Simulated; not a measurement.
**MP2/STO-3G run of NClO (nitrosyl chloride)**

Aim: the energy change on altering one bond length of NClO (nitrosyl chloride) at MP2/STO-3G, from 2 runs. 

Program for the calculation: unnamed code.

50 further runs of the same task are left out: 5 that didn't finish, 45 set aside as unsound or not needed.

**What is known from experiment.**

Nitrosyl chloride is a bent triatomic molecule in which nitrogen is the central atom, bonded to oxygen and to chlorine. The properties below refer to the gas and are compiled values from reference works.

The Cl–N–O angle is 113.3° in the r0 structure, which is an effective geometry for the ground vibrational level [6]. The rotational constants of that level are A0 = 2.849 cm⁻¹, B0 = 0.191 cm⁻¹ and C0 = 0.179 cm⁻¹ [6]. Since B0 and C0 differ by only 0.012 cm⁻¹ while A0 is some fifteen times larger, the molecule is a near-prolate asymmetric top. Its total dipole moment is 1.9 D [5], and its first ionisation energy is 10.87 ± 0.01 eV [4].

The enthalpy of formation of the gas from the elements is 51.71 kJ/mol at 298.15 K [1]; a second work lists the standard value as 51.7 kJ/mol [3]. For the ideal gas at 0 K it is 12.83 ± 0.2 kcal/mol [2], or about 54 kJ/mol. The difference of about 2 kJ/mol between the two temperatures is in line with the heat contents involved, as the elements together take up slightly more heat on warming than the compound does. Zero-point motion makes the 0 K enthalpy higher, by roughly 0.7 kcal/mol, than the static energy difference between the molecule and its elements.

Sources

[1] a printed reference work, on standard thermodynamic data of inorganic substances
[2] a printed reference work, on enthalpies of formation of small gas molecules
[3] a printed reference work, on standard thermodynamic properties of inorganic substances
[4] a printed reference work, on gas-phase ionization energies and ion thermochemistry of chlorine compounds
[5] a printed reference work, on dielectric and surface properties of inorganic substances
[6] a printed reference work, on rotational constants and geometry of small molecules

The runs below aren't set against these values.

## Step 1: The structure to begin with

NClO: 3 atoms, total charge 0, spin state singlet. SMILES: `O=NCl`. The coordinates come from a PBE0-D4/def2-TZVP relaxation.

Bond lengths: O1–N2 1.127 Å, N2–Cl3 1.944 Å. Angles: O1–N2–Cl3 113.9°.

## Step 2: A single-point energy at MP2/STO-3G

The input, input.yaml:

```yaml
crystal:
  periodic: [false, false, false]
  atoms:
    - {symbol: O, position_ang: [1.000080, -0.338330, 0.513880]}
    - {symbol: "N", position_ang: [0.052050, -0.599550, -0.035840]}
    - {symbol: Cl, position_ang: [-1.052130, 0.937900, -0.478040]}
basis:
  gaussian:
    orbitals: STO-3G
correlation:
  method: mp2
  frozen_orbitals: {Cl: 5, "N": 1, O: 1}
accuracy: high
```

The run is started by

```sh
$ dft run input.yaml --threads 1 --pin off --max-ram 3480MiB --events-out events.jsonl --progress --plain --runs-dir runs
```

The program printed:

```text
Warning: RAYON_NUM_THREADS=1 ignored (pool sized by the plan → 1); use --threads N
Functional definition: HF
  name "HF"
  exchange = exact_x
  correlation = 0
323 factors; integrals over basis functions are off by at most 3.2e-8 eV
mean field evaluation 1: about -15835.7467 eV, gradient 1.9e1 eV
mean field evaluation 2: about -15835.8622 eV, gradient 1.9e1 eV
mean field evaluation 4: about -15838.5447 eV, gradient 2.9e0 eV
mean field evaluation 8: about -15838.6302 eV, gradient 1.4e-1 eV
mean field -15838.63034853 eV, -582.0589294991 hartree, gradient 2.7e-8 eV, S^2 0.000000; 0 other end points of the search recorded, 0 dependent functions left out; unrestricted orbitals would lower it
mean field evaluation 16: about -15838.4486 eV, gradient 4.3e0 eV
7 core orbitals not correlated: weight in the atoms' cores, before any rotation towards them, 1.000 or more for the frozen orbitals, at most 0.000 for the correlated occupied ones
reference -15838.63034853 eV, -582.0589294991 hartree; 9, 9 occupied and 3, 3 virtual orbitals, 323 factors
second order -4.04631156 eV of doubles, -0.00000000 eV of singles
Total energy: -15842.67666009 eV, -582.2076287062 hartree
```

Run time: 0.12 s. Hardware: 1 thread of Arm Neoverse V1, shared host.

## Step 3: The distorted shape

The input, input.yaml:

```yaml
crystal:
  periodic: [false, false, false]
  atoms:
    - {symbol: O, position_ang: [1.276126, -0.722694, 0.624431]}
    - {symbol: N, position_ang: [0.328096, -0.983914, 0.074711]}
    - {symbol: Cl, position_ang: [-1.052130, 0.937900, -0.478040]}
basis:
  gaussian: {orbitals: STO-3G}
correlation: {method: mp2, frozen_orbitals: {Cl: 5, "N": 1, O: 1}}
accuracy: high
```

The run is started by

```sh
$ dft run input.yaml --threads 1 --pin off --max-ram 3480MiB --events-out events.jsonl --progress --plain --runs-dir runs
```

The program printed, cut to the lines that bear on the results:

```text
Warning: RAYON_NUM_THREADS=1 ignored (pool sized by the plan → 1); use --threads N
Functional definition: HF
  name "HF"
[...]
313 factors; integrals over basis functions are off by at most 3.2e-8 eV
[...]
mean field -15837.15278000 eV, -582.0046298574 hartree, gradient 1.9e-8 eV, S^2 0.000000; 0 other end points of the search recorded, 0 dependent functions left out; unrestricted orbitals would lower it
unrestricted determinant -15838.83975370 eV, -582.0666249972 hartree, S^2 0.9533
7 core orbitals not correlated: weight in the atoms' cores, before any rotation towards them, 1.000 or more for the frozen orbitals, at most 0.000 for the correlated occupied ones
reference -15837.15278000 eV, -582.0046298574 hartree; 9, 9 occupied and 3, 3 virtual orbitals, 313 factors
second order -5.01088313 eV of doubles, -0.00000000 eV of singles
Total energy: -15842.16366313 eV, -582.1887764159 hartree
```

Run time: 0.16 s. Hardware: 1 thread of Arm Neoverse V1, shared host.

## Step 4: What came out

At MP2/STO-3G, 7 core orbitals frozen:

| quantity | value |
| --- | --- |
| first shape: total energy | -582.20763 Eh |
| first shape: correlation energy (7 core orbitals frozen) | -148.7 mEh |
| distorted shape: total energy | -582.18878 Eh |
| distorted shape: correlation energy (7 core orbitals frozen) | -184.1 mEh |
| energy change with the N2–Cl3 bond stretched from 1.944 to 2.430 Å | 0.513 eV |

With the N2–Cl3 bond stretched from 1.944 to 2.430 Å the energy rises by 0.51 eV (11.8 kcal/mol). The first shape isn't relaxed at this level, so the change isn't measured from a minimum. The minimal basis adds a large error of its own. The restricted solution (first shape) is unstable to spin breaking: an unrestricted one lies lower. The restricted solution (distorted shape) is unstable to spin breaking: an unrestricted one lies lower.
